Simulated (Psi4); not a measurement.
# HgCl2 (SMILES [Cl][Hg][Cl]) at HF/def2-TZVP (core potential, sweep point 3)

Aim: the vertical electron affinity of HgCl2 at HF/def2-TZVP (core potential, sweep point 3), from 2 runs. The job is set up through a Python script.

Program for the calculation: Psi4 1.11.

**Experimental background.**

The free $\mathrm{HgCl_2}$ molecule is linear and centrosymmetric, with two equal, largely covalent bonds formed mainly from Hg $6s$ and Cl $3p$ orbitals. The values given here come from reference works. Electron diffraction on the gas puts the Hg–Cl distance at $2.252\ \text{Å}$ [2]. This is a thermally averaged distance, slightly longer than the equilibrium bond length that a geometry optimisation gives.

The vertical ionisation energies, from photoelectron spectroscopy of the gas, follow this bonding pattern. Removing an electron from the chlorine lone-pair orbitals of $\pi_g$ symmetry takes $11.37\ \mathrm{eV}$ to reach the ion state ${}^2\Pi_{3/2g}$ and $11.50\ \mathrm{eV}$ to reach ${}^2\Pi_{1/2g}$ [1]. These are spin–orbit components of one state, so a calculation without spin–orbit coupling gives a single energy, to be set against their mean of $11.435\ \mathrm{eV}$. Ionisation from the $\sigma$ bonding orbitals costs more, $12.74\ \mathrm{eV}$ for ${}^2\Sigma_u$ and $13.74\ \mathrm{eV}$ for ${}^2\Sigma_g$ [1].

The two bonds stretch in phase at $\nu_1 = 358.4\ \mathrm{cm^{-1}}$, measured by Raman spectroscopy, and out of phase at $\nu_3 = 407.5\ \mathrm{cm^{-1}}$, both for molecules isolated in solid krypton at $20\ \mathrm{K}$ [3]. The krypton host perturbs both frequencies, so their last digits are no test of a calculation on the free molecule.

The average dipole polarizability of the ground state is $11.6 \times 10^{-24}\ \mathrm{cm^3}$, an old value [4].

Sources

[1] a printed reference work, on photoelectron ionization energies of small inorganic molecules
[2] a printed reference work, on gas-phase molecular structures of inorganic compounds
[3] a printed reference work, on Raman vibrational frequencies of matrix-isolated small molecules
[4] a printed reference work, on average electric dipole polarizabilities of molecules

The runs below aren't set against these values.

### 1 Starting point

The species is HgCl2 (3 atoms), meant as a singlet with charge 0. As SMILES, `[Cl][Hg][Cl]`. Geometry: a GFN2-xTB relaxation, a rough one for these elements and not checked as a minimum.

Bond lengths: Hg1–Cl2 2.300 Å, Hg1–Cl3 2.303 Å. Angles: Cl2–Hg1–Cl3 179.5°.

### 2 A single-point energy at HF/def2-TZVP (core potential, sweep point 3)

job.py reads:

```python
import psi4

psi4.set_memory(1600000000)
psi4.set_num_threads(1)
psi4.set_output_file('run.log', False)

mol = psi4.geometry("""
0 1
Hg    -0.006080    -0.003510     0.000820
Cl    -0.014700    -0.020320     2.301100
Cl     0.020780     0.023830    -2.301920
symmetry c1
""")

options = {'basis': 'def2-TZVP', 'puream': True, 'scf_type': 'pk'}
psi4.set_options(options)

energy_value, wavefunction = psi4.energy('scf', molecule=mol, return_wfn=True)
print('E =', round(energy_value, 9))
```

Run with:

```console
$ python job.py
```

run.log:

```text
[...]
    !!!  WARNING: ECP capability is in beta. Please check occupations closely.  !!!
[...]
  Running in c1 symmetry.
[...]
  Nuclear repulsion =  189.558138752732077
[...]
  Multiplicity = 1
[...]
  Nalpha       = 27
  Nbeta        = 27
[...]
    Number of basis functions: 117
[...]
   @RHF iter   1: -1071.52916858320486   -9.49753e-01   3.23293e-03 ADIIS/DIIS
[...]
   @RHF iter   8: -1071.62088653142177   -7.42973e-08   5.07651e-07 DIIS
[...]
    Orbital Energies [Eh]
    ---------------------
    Doubly Occupied:
       1A   -104.827240     2A   -104.826975     3A    -10.554397
       4A    -10.554104     5A     -8.021066     6A     -8.020770
       7A     -8.019921     8A     -8.019921     9A     -8.019631
      10A     -8.019631    11A     -5.156395    12A     -3.148927
      13A     -3.145510    14A     -3.145510    15A     -1.081862
      16A     -1.062243    17A     -0.727981    18A     -0.727980
      19A     -0.726070    20A     -0.713092    21A     -0.713092
      22A     -0.511444    23A     -0.479388    24A     -0.468487
      25A     -0.468485    26A     -0.445957    27A     -0.445956
[...]
  @RHF Final Energy: -1071.62088653142177
   => Energetics <=
    Nuclear Repulsion Energy =            189.5581387527320771
    One-Electron Energy =               -1918.2538925811393256
    Two-Electron Energy =                 657.0748672969855306
    Total Energy =                      -1071.6208865314217746
[...]
 Multipole Moments:
 ------------------------------------------------------------------------------------
     Multipole            Electronic (a.u.)      Nuclear  (a.u.)        Total (a.u.)
 ------------------------------------------------------------------------------------
 L = 1.  Multiply by 2.5417464519 to convert [e a0] to [Debye]
 Dipole X            :          0.4141994           -0.4002024            0.0139970
 Dipole Y            :          0.0516184           -0.0467449            0.0048736
 Dipole Z            :          0.0000000            0.0000000            0.0000000
 Magnitude           :                                                    0.0148211
[...]
```

The script printed:

```text
E = -1071.620886531
```

Run time: 3.9 s. Hardware: 1 thread of Intel Xeon Platinum 8375C at 2.90GHz (Ice Lake), shared host; peak memory 0.56 GiB.

### 3 The doublet anion, same level

cl2hg.py reads:

```python
import psi4

psi4.set_memory(1600000000)
psi4.set_num_threads(1)
psi4.set_output_file('psi4.out', False)

m = psi4.geometry("""
-1 2
Hg    -0.006080    -0.003510     0.000820
Cl    -0.014700    -0.020320     2.301100
Cl     0.020780     0.023830    -2.301920
symmetry c1
""")

psi4.set_options({
    'reference': 'uhf',
    'puream': True,
    'scf_type': 'pk',
    'maxiter': 150,
})

e = psi4.energy('hf/def2-TZVP', molecule=m)
print(f'hf/def2-TZVP energy: {e:.10f} Eh')
for k, v in sorted(psi4.core.scalar_variables().items()):
    print(f'{k:45s} {v:18.10f}')
```

Run with:

```console
$ python cl2hg.py
```

psi4.out:

```text
[...]
    !!!  WARNING: ECP capability is in beta. Please check occupations closely.  !!!
[...]
  Running in c1 symmetry.
[...]
  Nuclear repulsion =  189.558138752732077
[...]
  Multiplicity = 2
[...]
  Nalpha       = 28
  Nbeta        = 27
[...]
    Number of basis functions: 117
[...]
   @UHF iter   1: -1071.51059891260229   -9.31183e-01   3.66859e-03 DIIS/ADIIS
[...]
   @UHF iter  12: -1071.61031921828749   -5.51139e-07   8.20609e-07 DIIS
[...]
   @S^2 Observed:                7.598974973E-01
[...]
    Orbital Energies [Eh]
    ---------------------
    Alpha Occupied:
       1A   -104.602977     2A   -104.602641     3A    -10.333295
       4A    -10.332933     5A     -7.803315     6A     -7.802955
       7A     -7.797644     8A     -7.797644     9A     -7.797286
      10A     -7.797286    11A     -4.908529    12A     -2.905285
      13A     -2.895499    14A     -2.895494    15A     -0.883190
      16A     -0.866350    17A     -0.517279    18A     -0.483342
      19A     -0.483335    20A     -0.465392    21A     -0.465392
      22A     -0.308534    23A     -0.304530    24A     -0.265265
      25A     -0.265260    26A     -0.240330    27A     -0.240330
      28A     -0.012587
    Alpha Virtual:
[...]
  @UHF Final Energy: -1071.61031921828749
   => Energetics <=
    Nuclear Repulsion Energy =            189.5581387527320771
    One-Electron Energy =               -1930.5321994485766481
    Two-Electron Energy =                 669.3637414775571415
    Total Energy =                      -1071.6103192182874864
  UHF NO Occupations:
  HONO-2 :   26  A 1.9993258
  HONO-1 :   27  A 1.9970463
[...]
 Multipole Moments:
 ------------------------------------------------------------------------------------
     Multipole            Electronic (a.u.)      Nuclear  (a.u.)        Total (a.u.)
 ------------------------------------------------------------------------------------
 L = 1.  Multiply by 2.5417464519 to convert [e a0] to [Debye]
 Dipole X            :          0.3483415           -0.4002024           -0.0518609
 Dipole Y            :          0.0551190           -0.0467449            0.0083741
 Dipole Z            :          0.0000001            0.0000000            0.0000001
 Magnitude           :                                                    0.0525326
[...]
```

On the terminal:

```text
hf/def2-TZVP energy: -1071.6103192183 Eh
CURRENT ENERGY                                  -1071.6103192183
CURRENT REFERENCE ENERGY                        -1071.6103192183
DD SOLVATION ENERGY                                 0.0000000000
HF KINETIC ENERGY                                 970.7704788716
HF POTENTIAL ENERGY                             -2042.3807980899
HF TOTAL ENERGY                                 -1071.6103192183
HF VIRIAL RATIO                                     2.1038760887
NUCLEAR REPULSION ENERGY                          189.5581387527
ONE-ELECTRON ENERGY                             -1930.5321994486
PCM POLARIZATION ENERGY                             0.0000000000
PE ENERGY                                           0.0000000000
SCF ITERATION ENERGY                            -1071.6103192183
SCF ITERATIONS                                     12.0000000000
SCF TOTAL ENERGY                                -1071.6103192183
TWO-ELECTRON ENERGY                               669.3637414776
```

It took 5.1 s on 1 thread of Intel Xeon Platinum 8375C at 2.90GHz (Ice Lake), shared host; peak memory 0.57 GiB.

### 4 Results

At HF/def2-TZVP (core potential, sweep point 3):

| quantity | value |
| --- | --- |
| singlet HgCl2: total energy | -1071.62089 Eh |
| singlet HgCl2: dipole moment | 0.04 D |
| singlet HgCl2: HOMO energy | -12.14 eV |
| singlet HgCl2: LUMO energy | 0.88 eV |
| singlet HgCl2: HOMO–LUMO gap | 13.01 eV |
| doublet anion: total energy | -1071.61032 Eh |
| doublet anion: HOMO energy (highest over α and β) | -0.34 eV |
| doublet anion: LUMO energy (lowest over α and β) | 5.38 eV |
| doublet anion: ⟨S²⟩ | 0.760 |
| vertical electron affinity (to the doublet anion) | -0.288 eV |

What this shows: The anion lies 0.29 eV (27.7 kJ/mol) above the neutral: the electron isn't bound at this level, and such a value depends on the basis. Without diffuse functions anions come out too high. Hartree–Fock misses the correlation that binds many anions.
